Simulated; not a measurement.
**WF6 (tungsten hexafluoride) at PBE0/def2-SVP (core potential)**

Aim: the energy change on altering one bond length of WF6 (tungsten hexafluoride) at PBE0/def2-SVP (core potential), from 2 runs. 

The results are computed with an electronic-structure code.

1 further run of the same task is left out (it didn't finish). Runs told in other sessions of the task aren't counted.

**What is known from experiment.**

The standard enthalpy of formation of gaseous $\mathrm{WF_6}$ from the elements is compiled as $-1721.7\ \mathrm{kJ\,mol^{-1}}$ [4]. A second reference work gives $-1721\ \mathrm{kJ\,mol^{-1}}$ [3], without stating the physical state; the two figures may share one origin, so their closeness is not independent confirmation.

Photoelectron spectroscopy of the gas resolves six bands, all assigned to ionisation from fluorine 2p orbitals. Four of $\pi$ type lie at $15.35$, $16.07$, $16.83$ and $17.22\ \mathrm{eV}$, and two of $\sigma$ type at $18.45$ and $19.36\ \mathrm{eV}$ [1]. The first of these is the one to set beside a calculated lowest vertical ionisation energy; the others correspond to excited states of the cation. The $\pi$ bands span $1.87\ \mathrm{eV}$, and a gap of $1.23\ \mathrm{eV}$ separates them from the first $\sigma$ band.

The electronic absorption spectrum of the gas also shows six bands, assigned to charge transfer from fluorine 2p orbitals into the empty $t_{2g}\,\pi^*$ level. Those starting from $\pi$ orbitals have maxima at $7.23$, $8.05$, $8.60$ and $8.94\ \mathrm{eV}$, and those starting from $\sigma$ orbitals at $10.03$ and $11.05\ \mathrm{eV}$ [1]. These are excitation energies of the neutral molecule. The attraction between the promoted electron and the hole left on fluorine places each of them several electronvolts below the difference between the ionisation energy of the orbital it starts from and the electron affinity, so they call for an excited-state calculation, not a subtraction of those two quantities. As compiled values, both sets of bands are better suited to testing the order and spacing of levels than to testing agreement at the level of hundredths of an electronvolt.

The electron affinity is the least certain quantity here. One compiled value is $3.51 \pm 0.1\ \mathrm{eV}$, the first of several that the reference work lists [2]. Determinations for this molecule are known to disagree by more than $1\ \mathrm{eV}$, far beyond the quoted uncertainty, so this figure is a doubtful benchmark for a calculated electron affinity.

Sources

[1] a printed reference work, on electronic spectra of transition-metal halide and oxide molecules
[2] a printed reference work, on electron affinities of high-valent halides and oxides
[3] a printed reference work, on high-valent metal fluorides as organic fluorinating agents
[4] a printed reference work, on thermochemistry of gases and solids in plasma processing

The runs below aren't set against these values.

## Step 1: The molecule

WF6: 7 atoms, total charge 0, spin state singlet. As SMILES, `[F][W]([F])([F])([F])([F])[F]`. The coordinates come from a PBE0-D4/def2-TZVP relaxation.

Bond lengths: F1–W2 1.834 Å, W2–F3 1.834 Å, W2–F4 1.834 Å, W2–F5 1.834 Å, W2–F6 1.834 Å, W2–F7 1.834 Å. Some angles: F1–W2–F3 90.1°, F1–W2–F4 90.0°, F1–W2–F5 90.0°, F1–W2–F6 89.9°, F1–W2–F7 179.9°, F3–W2–F4 89.9°, F3–W2–F5 179.9°, F3–W2–F6 90.0°, F3–W2–F7 90.0°, F4–W2–F5 90.0°.

## Step 2: A single-point energy at PBE0/def2-SVP (core potential)

The input, job.yaml:

```yaml
crystal:
  periodic: [false, false, false]
  atoms:
    - {symbol: F, position_ang: [-1.052560, -0.121830, -1.496370]}
    - {symbol: W, position_ang: [0.000030, -0.000000, -0.000010]}
    - {symbol: F, position_ang: [-1.440140, -0.427080, 1.051380]}
    - {symbol: F, position_ang: [0.416270, -1.779440, -0.149230]}
    - {symbol: F, position_ang: [1.442130, 0.426350, -1.049020]}
    - {symbol: F, position_ang: [-0.420310, 1.778520, 0.148430]}
    - {symbol: F, position_ang: [1.054590, 0.123460, 1.494820]}
basis:
  gaussian: {orbitals: def2-SVP}
hamiltonian: {xc: {name: PBE0}}
accuracy: high
output: {orbitals: {seedname: orbitals}}
```

On the command line:

```bash
$ dft run job.yaml --threads 1 --pin off --max-ram 3480MiB --events-out events.jsonl --progress --plain --runs-dir runs
```

Output:

```text
Warning: RAYON_NUM_THREADS=1 ignored (pool sized by the plan → 1); use --threads N
Functional definition: PBE0
  name "PBE0"
  parameter a = 0.25
  parameter kappa = 0.804
  parameter beta = 0.06672455060314922
  exchange = (1 - a)*pbe_x(kappa = kappa, mu = beta*pi^2/3) + a*exact_x
  correlation = pbe_c(beta = beta)
2517 factors; integrals over basis functions are off by at most 6.2e-9 eV
mean field evaluation 1: about -18093.1279 eV, gradient 8.4e1 eV
mean field evaluation 2: about -18015.5036 eV, gradient 2.4e2 eV
mean field evaluation 4: about -18105.4858 eV, gradient 4.0e0 eV
mean field evaluation 8: about -18105.7395 eV, gradient 7.1e-2 eV
mean field evaluation 16: about -18105.7395 eV, gradient 1.6e-5 eV
mean field -18105.73952414 eV, -665.3736550012 hartree, gradient 6.7e-8 eV, S^2 0.000000; 0 other end points of the search recorded, 0 dependent functions left out
reference -18105.73952820 eV, -665.3736551504 hartree; 34, 34 occupied and 82, 82 virtual orbitals, 2517 factors
Total energy: -18105.73952820 eV, -665.3736551504 hartree
```

Wall time 16 s (1 thread of Arm Neoverse V1, shared host); peak memory 0.51 GiB.

## Step 3: The distorted shape, same level

The input, run.yaml:

```yaml
crystal:
  periodic: [false, false, false]
  atoms:
    - {symbol: F, position_ang: [-1.268903, -0.185791, -1.338998]}
    - {symbol: W, position_ang: [-0.216313, -0.063961, 0.157362]}
    - {symbol: F, position_ang: [-1.656483, -0.491041, 1.208752]}
    - {symbol: F, position_ang: [0.199927, -1.843401, 0.008142]}
    - {symbol: F, position_ang: [1.442130, 0.426350, -1.049020]}
    - {symbol: F, position_ang: [-0.636653, 1.714559, 0.305802]}
    - {symbol: F, position_ang: [0.838247, 0.059499, 1.652192]}
basis:
  gaussian: {orbitals: def2-SVP}
hamiltonian: {xc: pbe0}
accuracy: high
output: {orbitals: {seedname: orbitals}}
```

On the command line:

```bash
$ dft run run.yaml --threads 1 --pin off --max-ram 3480MiB --events-out events.jsonl --progress --plain --runs-dir runs
```

Output:

```text
Warning: RAYON_NUM_THREADS=1 ignored (pool sized by the plan → 1); use --threads N
Functional definition: PBE0
  name "PBE0"
  parameter a = 0.25
  parameter kappa = 0.804
  parameter beta = 0.06672455060314922
  exchange = (1 - a)*pbe_x(kappa = kappa, mu = beta*pi^2/3) + a*exact_x
  correlation = pbe_c(beta = beta)
2504 factors; integrals over basis functions are off by at most 3.0e-9 eV
mean field evaluation 1: about -18090.7432 eV, gradient 8.8e1 eV
mean field evaluation 2: about -17836.2112 eV, gradient 3.3e2 eV
mean field evaluation 4: about -18104.3618 eV, gradient 1.5e1 eV
mean field evaluation 8: about -18104.7199 eV, gradient 7.3e-1 eV
mean field evaluation 16: about -18104.9332 eV, gradient 1.2e-3 eV
mean field -18104.93321590 eV, -665.3440237197 hartree, gradient 6.0e-8 eV, S^2 0.000000; 0 other end points of the search recorded, 0 dependent functions left out
reference -18104.93322003 eV, -665.3440238717 hartree; 34, 34 occupied and 82, 82 virtual orbitals, 2504 factors
Total energy: -18104.93322003 eV, -665.3440238717 hartree
```

It took 16 s on 1 thread of Arm Neoverse V1, shared host; peak memory 0.51 GiB.

## Step 4: Outcome

At PBE0/def2-SVP (core potential):

```
                                                         quantity          value
                                        first shape: total energy  -665.37366 Eh
                                         first shape: HOMO energy      -12.79 eV
                                         first shape: LUMO energy       -4.70 eV
                                       first shape: HOMO–LUMO gap        8.09 eV
                                    distorted shape: total energy  -665.34402 Eh
                                     distorted shape: HOMO energy      -11.47 eV
                                     distorted shape: LUMO energy       -5.33 eV
                                   distorted shape: HOMO–LUMO gap        6.14 eV
energy change with the W2–F5 bond stretched from 1.834 to 2.109 Å       0.806 eV
```

What this shows: With the W2–F5 bond stretched from 1.834 to 2.109 Å the energy rises by 0.81 eV (77.8 kJ/mol). The first shape isn't relaxed at this level, so the change isn't measured from a minimum.
